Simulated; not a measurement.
# KLi: energies up the ladder

Wanted for KLi: energies up the ladder.

Program: an electronic-structure code. Level of theory: the levels named in each step. These are calculated values, not measurements.

12 further runs of the same task are left out: 12 for a known fault of the program.

**Measured values to compare with.**

From a printed reference work, data compilation, original work of 1985, for the gas of KLi: ionisation energy 4.57 ± 0.04 eV.

The results are compared with them further down.

### Step 1. The starting structure

Bond lengths: Li1–K2 3.391 Å.

Coordinates:

```xyz
2

Li    0.0000    0.0000   -0.2679
K     0.0000    0.0000    3.1230
```

### Step 2. Single point, wB97M-V/def2-TZVPP

input.yaml

```yaml
crystal:
  periodic: [false, false, false]
  atoms:
    - { symbol: Li, position_ang: [0.0, 0.0, -0.26793722] }
    - { symbol: K, position_ang: [0.0, 0.0, 3.12304722] }
basis:
  gaussian: { orbitals: def2-TZVPP }
hamiltonian:
  xc: { name: wB97M-V }
```

Command:

```sh
$ dft run input.yaml --threads 1 --pin off --max-ram 2560MiB --backend cpu --events-out ev --progress --plain --runs-dir out
```

What it wrote:

```text
Warning: RAYON_NUM_THREADS=1 ignored (pool sized by the plan → 1); use --threads N
Engine: dft, x86_64-unknown-linux-gnu
Functional definition: wB97M-V
  parameter omega = 0.3/bohr
  parameter cx = 0.15
  parameter cx01 = 1.007
  parameter cx10 = 0.259
  parameter css00 = 0.443
  parameter css04 = -1.437
  parameter css10 = -4.535
  parameter css20 = -3.390
  parameter css43 = 4.278
  parameter cos00 = 1.000
  parameter cos10 = 1.358
  parameter cos20 = 2.924
  parameter cos21 = -8.812
  parameter cos60 = -1.390
  parameter cos61 = 9.142
  parameter b = 6.0
  parameter c = 0.01
  gx(w, u) = 1 - cx + cx01*u + cx10*w
  gss(w, u) = css00 + css04*u^4 + css10*w + css20*w^2 + css43*w^4*u^3
  gos(w, u) = cos00 + cos10*w + (cos20 + cos21*u)*w^2 + (cos60 + cos61*u)*w^6
  exchange = spin_sum(e_x_unif_sr(omega)*gx(b97_w, b97_u_x)) + cx*exact_x_sr(omega) + exact_x_lr(omega)
  correlation = spin_sum(e_c_pw_mod_same_spin*gss(b97_w, b97_u_same))
      + integral(e_c_pw_mod_opposite_spin*gos(b97_w_opposite, b97_u_opposite)) + vv10(b, c)
470 factors; their error is unknown
164 factors; integrals over basis functions are off by at most 7.5e-5 eV
mean field evaluation 1: about -16527.5451 eV, gradient 3.6e0 eV
mean field evaluation 2: about -16527.5903 eV, gradient 1.5e0 eV
mean field evaluation 4: about -16527.5965 eV, gradient 2.8e-1 eV
mean field evaluation 8: about -16527.6446 eV, gradient 2.0e-2 eV
mean field evaluation 16: about -16527.6446 eV, gradient 2.8e-5 eV
mean field -16527.64464855 eV, -607.3797379945 hartree, gradient 2.8e-5 eV, S^2 0.000000; 0 other end points of the search recorded, 0 dependent functions left out
reference -16527.64469404 eV, -607.3797396660 hartree; 11, 11 occupied and 41, 41 virtual orbitals, 470 factors
Total energy: -16527.64469404 eV, -607.3797396660 hartree
```

Run time: 10 s. Hardware: 1 thread of AMD EPYC (Zen 3), shared host; peak memory 0.19 GiB.

### Step 3. Single point, B2PLYP/def2-TZVPP

Edit input.yaml of step 2 so:

```diff
@@ -8,2 +8,2 @@
 hamiltonian:
-  xc: { name: wB97M-V }
+  xc: { name: B2PLYP }
```

Command:

```sh
$ dft run input.yaml --threads 1 --pin off --max-ram 2560MiB --backend cpu --events-out ev --progress --plain --runs-dir out
```

What it wrote, cut to the lines that bear on the results:

```text
Warning: RAYON_NUM_THREADS=1 ignored (pool sized by the plan → 1); use --threads N
[...]
Functional definition: B2PLYP
[...]
472 factors; integrals over basis functions are off by at most 6.2e-4 eV
[...]
mean field -16522.62800392 eV, -607.1953797046 hartree, gradient 3.6e-7 eV, S^2 0.000000; 0 other end points of the search recorded, 0 dependent functions left out
5 core orbitals not correlated: weight in the atoms' cores, before any rotation towards them, 1.000 or more for the frozen orbitals, at most 0.000 for the correlated occupied ones
reference -16522.62811485 eV, -607.1953837813 hartree; 6, 6 occupied and 41, 41 virtual orbitals, 472 factors
second order -6.76688736 eV of doubles, -0.00000000 eV of singles
Total energy: -16524.45517444 eV, -607.2625269827 hartree
```

Run time: 4.5 s. Hardware: 1 thread of AMD EPYC (Zen 3), shared host; peak memory 0.1 GiB.

### Step 4. Single point, LDA/def2-TZVPP

Edit input.yaml of step 3 so:

```diff
@@ -8,2 +8,2 @@
 hamiltonian:
-  xc: { name: B2PLYP }
+  xc: lda
```

Command:

```sh
$ dft run input.yaml --threads 1 --pin off --max-ram 2560MiB --backend cpu --events-out ev --progress --plain --runs-dir out
```

What it wrote:

```text
Warning: RAYON_NUM_THREADS=1 ignored (pool sized by the plan → 1); use --threads N
[... 1 set-up line as earlier in the session ...]
Functional definition: SPW92
  exchange = slater_x
  correlation = pw_c
470 factors; their error is unknown
mean field evaluation 1: about -16477.3568 eV, gradient 7.0e0 eV
mean field evaluation 2: about -16476.4946 eV, gradient 1.3e1 eV
mean field evaluation 4: about -16477.7060 eV, gradient 1.1e0 eV
mean field evaluation 8: about -16477.7101 eV, gradient 4.4e-2 eV
mean field evaluation 16: about -16477.7101 eV, gradient 6.1e-5 eV
mean field -16477.71009093 eV, -605.5446768485 hartree, gradient 6.1e-5 eV, S^2 0.000000; 0 other end points of the search recorded, 0 dependent functions left out
reference -16477.71012467 eV, -605.5446780886 hartree; 11, 11 occupied and 41, 41 virtual orbitals, 470 factors
Total energy: -16477.71012467 eV, -605.5446780886 hartree
```

Run time: 2 s. Hardware: 1 thread of AMD EPYC (Zen 3), shared host; peak memory 0.092 GiB.

### Step 5. The cation of multiplicity 2 at the same geometry, wB97M-V/def2-TZVPP

Edit input.yaml of step 4 so:

```diff
@@ -5,2 +5,6 @@
     - { symbol: K, position_ang: [0.0, 0.0, 3.12304722] }
+magnetization:
+  spin_polarized: true
+  initial_magnetization: 1
+total_charge: 1
 basis:
@@ -8,2 +12,2 @@
 hamiltonian:
-  xc: lda
+  xc: { name: wB97M-V }
```

Command:

```sh
$ dft run input.yaml --threads 1 --pin off --max-ram 2560MiB --backend cpu --events-out ev --progress --plain --runs-dir out
```

What it wrote, cut to the lines that bear on the results:

```text
Warning: RAYON_NUM_THREADS=1 ignored (pool sized by the plan → 1); use --threads N
[...]
[... 1 set-up line as earlier in the session ...]
[...]
  gx(w, u) = 1 - cx + cx01*u + cx10*w
  gss(w, u) = css00 + css04*u^4 + css10*w + css20*w^2 + css43*w^4*u^3
  gos(w, u) = cos00 + cos10*w + (cos20 + cos21*u)*w^2 + (cos60 + cos61*u)*w^6
[...]
      + integral(e_c_pw_mod_opposite_spin*gos(b97_w_opposite, b97_u_opposite)) + vv10(b, c)
470 factors; their error is unknown
164 factors; integrals over basis functions are off by at most 7.5e-5 eV
[...]
mean field -16523.01407497 eV, -607.2095675538 hartree, gradient 9.9e-6 eV, S^2 0.750091; 0 other end points of the search recorded, 0 dependent functions left out
reference -16523.01411427 eV, -607.2095689982 hartree; 11, 10 occupied and 41, 42 virtual orbitals, 470 factors
Total energy: -16523.01411427 eV, -607.2095689982 hartree
```

Wall time 26 s (1 thread of AMD EPYC (Zen 3), shared host); peak memory 0.3 GiB.

### Step 6. The cation of multiplicity 2 at the same geometry, B2PLYP/def2-TZVPP

Edit input.yaml of step 5 so:

```diff
@@ -12,2 +12,2 @@
 hamiltonian:
-  xc: { name: wB97M-V }
+  xc: { name: B2PLYP }
```

Command:

```sh
$ dft run input.yaml --threads 1 --pin off --max-ram 2560MiB --backend cpu --events-out ev --progress --plain --runs-dir out
```

What it wrote, cut to the lines that bear on the results:

```text
Warning: RAYON_NUM_THREADS=1 ignored (pool sized by the plan → 1); use --threads N
[...]
[... 1 set-up line as earlier in the session ...]
[...]
472 factors; integrals over basis functions are off by at most 6.2e-4 eV
[...]
mean field -16518.34142697 eV, -607.0378509073 hartree, gradient 3.0e-6 eV, S^2 0.750040; 0 other end points of the search recorded, 0 dependent functions left out
5 core orbitals not correlated: weight in the atoms' cores, before any rotation towards them, 1.000 or more for the frozen orbitals, at most 0.000 for the correlated occupied ones
reference -16518.34158195 eV, -607.0378566025 hartree; 6, 5 occupied and 41, 42 virtual orbitals, 472 factors
second order -5.87195087 eV of doubles, -0.00000000 eV of singles
Total energy: -16519.92700868 eV, -607.0961199604 hartree
```

Run time: 7.5 s. Hardware: 1 thread of AMD EPYC (Zen 3), shared host; peak memory 0.13 GiB.

### Step 7. Vertical ionisation energy

```
             level  vertical ionisation energy (eV)  from B2PLYP/def2-TZVPP (eV)  CPU time of both
wB97M-V/def2-TZVPP                            4.631                       +0.102              29 s
 B2PLYP/def2-TZVPP                            4.528                       +0.000             8.6 s
```

### Step 8. Results

| quantity | value |
| --- | --- |
| vertical ionisation energy, B2PLYP/def2-TZVPP | 4.528 eV |

A measured ionisation energy of KLi is 4.57 eV (a printed reference work, data compilation, original work of 1985); the calculated 4.53 eV misses it by -0.04 eV. The calculated value is vertical, without zero-point energy; a measured adiabatic one lies lower.
